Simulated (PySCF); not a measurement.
**doublet [SiH2]+: levels of theory compared**

Aim: a comparison of 6 runs (U-wB97X-V/SBKJC, UB2PLYP/SBKJC, UPBE/SBKJC, NEVPT2(3,3)/SBKJC, UCCSDT/SBKJC, UCISD/SBKJC) of doublet [SiH2]+. 

The calculation is run with PySCF 2.14.0.

9 further runs of the same task are left out: 9 set aside as unsound or not needed.

**Experimental background.**

Silylene is a bent molecule with a singlet ground state, in which silicon keeps a lone pair of largely s character and binds the two hydrogens mainly through its p orbitals, so that the H–Si–H angle lies close to a right angle. Reference works give this angle as 92.5° [1] and, for the effective r₀ structure, 92.1° [4]; the Si–H bond length is given as 0.1516 nm [1].

The compiled rotational constants of the ground vibrational level are A₀ = 8.096 cm⁻¹, B₀ = 7.021 cm⁻¹ and C₀ = 3.700 cm⁻¹ [4]. Zero-point motion lowers them slightly, by roughly 2% or less, from the constants of the static equilibrium geometry.

The lone pair also governs the lowest singlet excitation, Ã ¹B₁ ← X̃¹A₁, which promotes one of its electrons into the empty out-of-plane p orbital. Laser-induced fluorescence in silane or disilane plasmas uses excitation at 580 nm [5]. This wavelength pumps a single vibronic band, and is neither an absorption maximum nor a vertical excitation energy.

For the energy of forming the molecule from the elements, a reference work gives an enthalpy of 273 ± 2 kJ/mol for the singlet at 298 K [3]. Older compiled values are lower: kinetic work is quoted at 243, 248, 254 ± 5 and 256 ± 5 kJ/mol [1], and another compilation gives 245.2 ± 15 kJ/mol at 298 K [2]. Later work supports a value near 273 kJ/mol, which is therefore the one to set beside a calculation. The comparison requires the singlet state, since the triplet lies well above it. As compiled figures, these values suit a general check of structure and energetics better than a fine test of method.

Sources

[1] a printed reference work, on structures and heats of formation of silylenes
[2] a printed reference work, on heats of formation of free radicals
[3] a printed reference work, on enthalpies of formation of free radicals
[4] a printed reference work, on rotational constants and geometry of small molecules
[5] a printed reference work, on laser-induced fluorescence detection of plasma species

The runs below aren't set against these values.

### Step 1. Starting point

[SiH2]+: 3 atoms, total charge +1, spin state doublet. SMILES of the parent species: `[H][Si][H]`. The shape is that of a GFN2-xTB optimisation. That shape belongs to the parent species and isn't relaxed for this state.

Bond lengths: Si1–H2 1.486 Å, Si1–H3 1.485 Å. Angles: H2–Si1–H3 97.1°.

### Step 2. The energy at U-wB97X-V/SBKJC (core potential) (run 1)

Contents of job.py:

```python
from pyscf import gto, dft

mol = gto.M(
    atom='''
Si     0.009864    -0.015420    -1.239093
H      2.098031    -0.037813     0.637612
H     -2.107895     0.053234     0.601481
''',
    verbose=3,
    unit='bohr',
    ecp={'Si': 'sbkjc'},
    charge=1,
    basis='sbkjc',
    spin=1,
    max_memory=1860,
)

mf = dft.UKS(mol)
mf.xc = 'wb97x-v'
mf.conv_tol = 1e-10
mf.grids.level = 5
mf.nlcgrids.level = 1
mf.kernel()
if not mf.converged:
    mf = mf.newton().run(mf.mo_coeff, mf.mo_occ)

e_final = mf.e_tot
print('E(%s) = %.9f' % ('WB97X-V', e_final))
```

Run with:

```bash
$ OMP_NUM_THREADS=1 python job.py
```

Log:

```text
WARN: HOMO -0.159183484564851 >= LUMO -0.159183484564852

converged SCF energy = -4.60858759894776  <S^2> = 0.7506343  2S+1 = 2.0006342
E(WB97X-V) = -4.608587599
```

Wall time 5.7 s (1 thread of Arm Neoverse V2, shared host); peak memory 0.16 GiB.

### Step 3. The energy at UB2PLYP/SBKJC (core potential) (run 2)

Contents of mol.xyz:

```xyz
3

Si     0.005220    -0.008160    -0.655700
H      1.110230    -0.020010     0.337410
H     -1.115450     0.028170     0.318290
```

Contents of calc.py:

```python
from pyscf import gto, dft, mp

molecule = gto.Mole()
molecule.atom = 'mol.xyz'
molecule.verbose = 3
molecule.ecp = {'Si': 'sbkjc'}
molecule.spin = 1
molecule.max_memory = 1860
molecule.charge = 1
molecule.basis = 'sbkjc'
molecule.build()

ks = dft.UKS(molecule, xc='0.53*HF + 0.47*B88, 0.73*LYP')
ks.conv_tol = 1e-10
ks.grids.level = 5
ks.kernel()
if not ks.converged:
    ks = ks.newton().run(ks.mo_coeff, ks.mo_occ)

pt = mp.MP2(ks).run()
e_final = ks.e_tot + 0.27 * pt.e_corr
print('PT2 part  %.8f' % (0.27 * pt.e_corr))
print('Final energy', e_final)
```

Run with:

```bash
$ OMP_NUM_THREADS=1 python calc.py
```

Log:

```text
converged SCF energy = -4.56731577893652  <S^2> = 0.75121027  2S+1 = 2.0012099
E(UMP2) = -4.60693223962194  E_corr = -0.0396164606854131
E(SCS-UMP2) = -4.61378630416271  E_corr = -0.0464705252261898
PT2 part  -0.01069644
Final energy -4.578012223321586
```

It took 1.4 s on 1 thread of Arm Neoverse V2, shared host; peak memory 0.16 GiB.

### Step 4. The energy at UPBE/SBKJC (core potential) (run 3)

Contents of run.py:

```python
from pyscf import gto, dft

mol = gto.M(
    atom='Si 0.005220 -0.008160 -0.655700; H 1.110230 -0.020010 0.337410; H -1.115450 0.028170 0.318290',
    spin=1,
    ecp={'Si': 'sbkjc'},
    basis='sbkjc',
    max_memory=1860,
    verbose=3,
    charge=1,
)

ks = dft.UKS(mol, xc='pbe')
ks.grids.level = 5
ks.conv_tol = 1e-10
ks.kernel()
if not ks.converged:
    ks = ks.newton().run(ks.mo_coeff, ks.mo_occ)

e_tot = ks.e_tot
print('E = %.10f Eh' % e_tot)
```

Run with:

```bash
$ OMP_NUM_THREADS=1 python run.py
```

Log:

```text
WARN: HOMO -0.158482731822294 >= LUMO -0.158482731822293

converged SCF energy = -4.61518044600958  <S^2> = 0.75057876  2S+1 = 2.0005787
E = -4.6151804460 Eh
```

It took 1.3 s on 1 thread of Arm Neoverse V2, shared host; peak memory 0.16 GiB.

Runs 4 to 5 aren't shown in full; the table further down has their settings and results.

### Step 5. A single-point energy at UCISD/SBKJC (core potential) (run 6)

Contents of input.py:

```python
from pyscf import gto, ci

system = gto.M(
    atom='''
Si       0.005220      -0.008160      -0.655700
H        1.110230      -0.020010       0.337410
H       -1.115450       0.028170       0.318290
''',
    ecp={'Si': 'sbkjc'},
    verbose=4,
    charge=1,
    max_memory=1860,
    spin=1,
    basis='sbkjc',
)

mf = system.UHF()
mf.conv_tol = 1e-10
mf.kernel()
if not mf.converged:
    mf = mf.newton().run(mf.mo_coeff, mf.mo_occ)

cisd = ci.CISD(mf)
cisd.kernel()
e_final = cisd.e_tot
print(f'total energy: {e_final:.8f} hartree')
```

Run with:

```bash
$ OMP_NUM_THREADS=1 python input.py
```

Log:

```text
PySCF version 2.14.0

[INPUT] num. atoms = 3
[INPUT] num. electrons = 5
[INPUT] charge = 1
[INPUT] spin (= nelec alpha-beta = 2S) = 1
[INPUT] symmetry False subgroup None
[INPUT] Mole.unit = angstrom
[INPUT] Symbol           X                Y                Z      unit          X                Y                Z       unit  Magmom
[INPUT]  1 Si     0.005220000000  -0.008160000000  -0.655700000000 AA    0.009864370370  -0.015420165176  -1.239093419877 Bohr   0.0
[INPUT]  2 H      1.110230000000  -0.020010000000   0.337410000000 AA    2.098030635276  -0.037813419753   0.637612491689 Bohr   0.0
[INPUT]  3 H     -1.115450000000   0.028170000000   0.318290000000 AA   -2.107895005646   0.053233584929   0.601480928188 Bohr   0.0

nuclear repulsion = 3.08755062536756
number of shells = 8
number of NR pGTOs = 22
number of NR cGTOs = 12
basis = sbkjc
ecp = {'Si': 'sbkjc'}

[... 57 lines left out ...]
converged SCF energy = -4.49421033133292  <S^2> = 0.7514486  2S+1 = 2.0014481
[... 1 line left out ...]
******** <class 'pyscf.ci.ucisd.UCISD'> ********
CISD nocc = (np.int64(3), np.int64(2)), nmo = (12, 12)
max_cycle = 50
direct = 0
conv_tol = 1e-09
max_cycle = 50
max_space = 12
lindep = 0
nroots = 1
Init t2, MP2 energy = -0.0307505724462205
UCISD converged
E(UCISD) = -4.539169541567866  E_corr = -0.04495921023494553
total energy: -4.53916954 hartree
```

Wall time 0.56 s (1 thread of Arm Neoverse V2, shared host); peak memory 0.13 GiB.

### Step 6. Overview of the runs

| run | level | nlc grid | frozen core orbitals | energy (Eh) | HOMO energy (eV) | LUMO energy (eV) | ⟨S²⟩ | wall time |
| --- | --- | --- | --- | --- | --- | --- | --- | --- |
| 1 | U-wB97X-V/SBKJC (core potential) | 1 | – | -4.608588 | -18.01 | -9.71 | 0.751 | 5.7 s |
| 2 | UB2PLYP/SBKJC (core potential) | – | 0 | -4.578012 | -16.83 | -10.22 | 0.751 | 1.4 s |
| 3 | UPBE/SBKJC (core potential) | – | – | -4.615180 | -14.61 | -12.40 | 0.751 | 1.3 s |
| 4 | NEVPT2(3,3)/SBKJC (core potential) | – | – | -4.529480 | – | – | – | 0.62 s |
| 5 | UCCSDT/SBKJC (core potential) | – | 0 | -4.540623 | -18.79 | -7.67 | 0.751 | 0.72 s |
| 6 | UCISD/SBKJC (core potential) | – | 0 | -4.539170 | -18.79 | -7.67 | 0.751 | 0.56 s |

### Step 7. Outcome

```
                                                         quantity        value
                                              run 6: total energy  -4.53917 Eh
run 6: HOMO energy (Hartree–Fock orbitals) (highest over α and β)    -18.79 eV
 run 6: LUMO energy (Hartree–Fock orbitals) (lowest over α and β)     -7.67 eV
                                        run 6: correlation energy    -45.0 mEh
                         run 6: ⟨S²⟩ of the reference determinant        0.751
```

What this shows: Totals of different functionals can't be ranked against each other. All runs together took 10 s, the longest 5.7 s.
